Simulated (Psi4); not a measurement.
# B3LYP/aug-cc-pVDZ (ints tolerance 1e-12, sweep point 6) run of SiH4 (SMILES [H][Si]([H])([H])[H])

What is the vertical electron affinity of SiH4 at B3LYP/aug-cc-pVDZ (ints tolerance 1e-12, sweep point 6)? 

The calculation is run with Psi4 1.11.

4 further runs of the same task are left out: 4 set aside as unsound or not needed.

**Experimental background.**

All values here are for the gas-phase molecule and come from reference works, so they suit general comparison rather than fine tests. The Si–H bond length is given as 1.480 ± 0.005 Å [3], with 1.479 Å [1] and 1.481 Å [2] beside it.

The vibrational fundamentals include the symmetric stretch ν₁ (a₁) at 2187.0 cm⁻¹, the antisymmetric stretch ν₃ (t₂) at 2190.6 cm⁻¹ and the bend ν₄ (t₂) at 914.2 cm⁻¹ [7]. Anharmonicity puts the observed stretches roughly 80 cm⁻¹ below harmonic frequencies, far more than the gap between the two.

The standard enthalpy of formation of the gas is 34.3 kJ/mol [4]; another compilation gives 8.2 kcal/mol at 298.15 K [6], which is the same value within rounding. Relative to a static reaction energy from solid silicon and H₂, zero-point motion raises the enthalpy by about 20 kJ/mol, and thermal terms at room temperature lower it by about 10 kJ/mol.

The first ionisation energy is 11.00 ± 0.02 eV [10]. This corresponds to the adiabatic threshold; vertical ionisation lies more than 1 eV higher, because the cation distorts strongly from the tetrahedral shape.

For the Si 2p core level, Rydberg series limits in soft X-ray absorption lie at 107.2 eV (2p₃/₂) and 107.8 eV (2p₁/₂) [9]. The difference of 0.6 eV is the spin-orbit splitting. Photoelectron spectroscopy gives a Si 2p binding energy of 107.1 eV [12], slightly below both limits.

Gas-kinetic measurements give Arrhenius activation energies for hydrogen abstraction. For attack by CF₃ they are 4.9 kcal/mol with SiH₄ and 6.0 kcal/mol with SiD₄; for CH₃ they are 6.9 and 8.2 kcal/mol [8]. Deuteration thus raises the activation energy by 1.1 and 1.3 kcal/mol, in the direction expected from the lower zero-point energy of the Si–D bond. These are fitted rate parameters, not classical barrier heights.

The remaining values are less secure. The bend ν₂ (e) is listed at 974.6 cm⁻¹ [7], a little above the usual value of about 970 cm⁻¹. Stretching frequencies of 2180 cm⁻¹ (symmetric) and 2183 cm⁻¹ (antisymmetric) [1] are old and several cm⁻¹ too low. A formation enthalpy of 30.54 kJ/mol [5] is likewise an older figure, below the now usual 34 kJ/mol. The average dipole polarizability of 5.44 × 10⁻²⁴ cm³ [11] is unusually high, the usual value being about 4.8 × 10⁻²⁴ cm³.

Sources

[1] a printed reference work, on XH stretching frequencies of simple hydrides
[2] a printed reference work, on equilibrium geometries of small hydride molecules
[3] a printed reference work, on bond lengths and angles of inorganic molecules
[4] a printed reference work, on standard thermodynamic data of inorganic substances
[5] a printed reference work, on standard thermochemical data of inorganic and organic substances
[6] a printed reference work, on standard thermochemical properties of inorganic compounds
[7] a printed reference work, on vibrational frequencies of small polyatomic molecules
[8] a printed reference work, on gas-phase hydrogen abstraction by radicals from silanes
[9] a printed reference work, on synchrotron absorption and photoionization spectroscopy of molecules
[10] a printed reference work, on ionisation energies of gas-phase atoms and small molecules
[11] a printed reference work, on average electric dipole polarizabilities of molecules
[12] a printed reference work, on core-level binding energies from photoelectron spectroscopy

The runs below aren't set against these values.

**1. The molecule**

SiH4: 5 atoms, total charge 0, spin state singlet. As SMILES, `[H][Si]([H])([H])[H]`. Geometry: relaxed at GFN2-xTB.

Bond lengths: Si1–H2 1.461 Å, Si1–H3 1.461 Å, Si1–H4 1.461 Å, Si1–H5 1.461 Å. Angles: H2–Si1–H3 109.5°, H2–Si1–H4 109.5°, H2–Si1–H5 109.5°, H3–Si1–H4 109.5°, H3–Si1–H5 109.5°, H4–Si1–H5 109.5°.

**2. A single-point energy at B3LYP/aug-cc-pVDZ (ints tolerance 1e-12, sweep point 6)**

File calc.in:

```
memory 1.6 GB

molecule {
  Si     0.000060    -0.000040     0.000090
  H      0.011300    -0.019430     1.460880
  H      1.373450     0.011260    -0.497760
  H     -0.696580     1.196700    -0.465720
  H     -0.688230    -1.188490    -0.497490
  units angstrom
  symmetry c1
}

set basis aug-cc-pVDZ
set puream true
set scf_type direct
set dft_radial_points 99
set dft_spherical_points 590
set ints_tolerance 1e-12
set maxiter 60

energy_value = energy("b3lyp")
print_variables()
```

Started as:

```bash
$ psi4 calc.in calc.out -n 1
```

calc.out:

```text
[...]
  Running in c1 symmetry.
[...]
  Nuclear repulsion =   21.615746946501567
[...]
  Multiplicity = 1
[...]
  Nalpha       = 9
  Nbeta        = 9
[...]
    Number of basis functions: 63
[...]
   @DF-RKS iter   1:  -291.85371801385736   -3.37967e-01   3.60903e-03 ADIIS/DIIS
[...]
   @RKS iter   7:  -291.89804165507860   -2.07137e-09   1.39283e-07 DIIS
[...]
    Orbital Energies [Eh]
    ---------------------
    Doubly Occupied:
       1A    -66.135685     2A     -5.284671     3A     -3.642828
       4A     -3.642828     5A     -3.642827     6A     -0.555304
       7A     -0.356558     8A     -0.356539     9A     -0.356517
[...]
  @RKS Final Energy:  -291.89804165507860
   => Energetics <=
    Nuclear Repulsion Energy =             21.6157469465015666
    One-Electron Energy =                -446.2030521089465083
    Two-Electron Energy =                 150.7498110558260862
    DFT Exchange-Correlation Energy =     -18.0605475484597697
    Empirical Dispersion Energy =           0.0000000000000000
    VV10 Nonlocal Energy =                  0.0000000000000000
    Total Energy =                       -291.8980416550786003
[...]
 Multipole Moments:
 ------------------------------------------------------------------------------------
     Multipole            Electronic (a.u.)      Nuclear  (a.u.)        Total (a.u.)
 ------------------------------------------------------------------------------------
 L = 1.  Multiply by 2.5417464519 to convert [e a0] to [Debye]
 Dipole X            :          0.0003609           -0.0002456            0.0001153
 Dipole Y            :         -0.0002662            0.0001637           -0.0001025
 Dipole Z            :          0.0005342           -0.0003684            0.0001658
 Magnitude           :                                                    0.0002265
[...]
```

Wall time 6 s (1 thread of Intel Xeon 6975P-C (Granite Rapids), shared host); peak memory 0.81 GiB.

**3. The doublet anion at the same level**

File input.dat:

```
memory 1.6 GB

molecule {
  -1 2
  Si     0.000060    -0.000040     0.000090
  H      0.011300    -0.019430     1.460880
  H      1.373450     0.011260    -0.497760
  H     -0.696580     1.196700    -0.465720
  H     -0.688230    -1.188490    -0.497490
  symmetry c1
}

set {
  basis aug-cc-pVDZ
  reference uks
  puream true
  scf_type direct
  dft_radial_points 99
  dft_spherical_points 590
  ints_tolerance 1e-12
  maxiter 100
}

energy_value = energy('b3lyp')
```

Started as:

```bash
$ psi4 -i input.dat -o output.dat -n 1
```

output.dat:

```text
[...]
  Running in c1 symmetry.
[...]
  Nuclear repulsion =   21.615746946501567
[...]
  Multiplicity = 2
[...]
  Nalpha       = 10
  Nbeta        = 9
[...]
    Number of basis functions: 63
[...]
   @DF-UKS iter   1:  -291.65115958995364   -1.35408e-01   5.87800e-03 DIIS/ADIIS
[...]
   @UKS iter  13:  -291.87505456410076   -9.29379e-08   6.05974e-07 DIIS
[...]
   @S^2 Observed:                7.500638837E-01
[...]
    Orbital Energies [Eh]
    ---------------------
    Alpha Occupied:
       1A    -65.993308     2A     -5.143281     3A     -3.501224
       4A     -3.501224     5A     -3.501224     6A     -0.418067
       7A     -0.219447     8A     -0.219430     9A     -0.219409
      10A      0.058140
    Alpha Virtual:
      11A      0.105505    12A      0.105506    13A      0.105507
      14A      0.127468    15A      0.127472    16A      0.127476
      17A      0.197616    18A      0.204306    19A      0.204315
      20A      0.204335    21A      0.229211    22A      0.229215
      23A      0.297995    24A      0.374964    25A      0.374977
[...]
  @UKS Final Energy:  -291.87505456410076
   => Energetics <=
    Nuclear Repulsion Energy =             21.6157469465015666
    One-Electron Energy =                -448.6895800314708822
    Two-Electron Energy =                 153.3232264139376753
    DFT Exchange-Correlation Energy =     -18.1244478930691670
    Empirical Dispersion Energy =           0.0000000000000000
    VV10 Nonlocal Energy =                  0.0000000000000000
    Total Energy =                       -291.8750545641007648
[...]
 Multipole Moments:
 ------------------------------------------------------------------------------------
     Multipole            Electronic (a.u.)      Nuclear  (a.u.)        Total (a.u.)
 ------------------------------------------------------------------------------------
 L = 1.  Multiply by 2.5417464519 to convert [e a0] to [Debye]
 Dipole X            :          0.0001209           -0.0002456           -0.0001247
 Dipole Y            :          0.0000590            0.0001637            0.0002227
 Dipole Z            :          0.0001646           -0.0003684           -0.0002038
 Magnitude           :                                                    0.0003266
[...]
```

Wall time 12 s (1 thread of Intel Xeon 6975P-C (Granite Rapids), shared host); peak memory 0.81 GiB.

**4. Results**

Level: B3LYP/aug-cc-pVDZ (ints tolerance 1e-12, sweep point 6).

| quantity | value |
| --- | --- |
| singlet SiH4: total energy | -291.89804 Eh |
| singlet SiH4: dipole moment | 0.00 D |
| singlet SiH4: HOMO energy | -9.70 eV |
| singlet SiH4: LUMO energy | -0.20 eV |
| singlet SiH4: HOMO–LUMO gap | 9.50 eV |
| doublet anion: total energy | -291.87505 Eh |
| doublet anion: HOMO energy (highest over α and β) | 1.58 eV |
| doublet anion: LUMO energy (lowest over α and β) | 2.46 eV |
| doublet anion: ⟨S²⟩ | 0.750 |
| vertical electron affinity (to the doublet anion) | -0.626 eV |

What this shows: The anion lies 0.63 eV (60.4 kJ/mol) above the neutral: the electron isn't bound at this level, and such a value depends on the basis. The HOMO (doublet anion) lies at positive energy, 1.58 eV; only total energies tell whether the electron is bound.
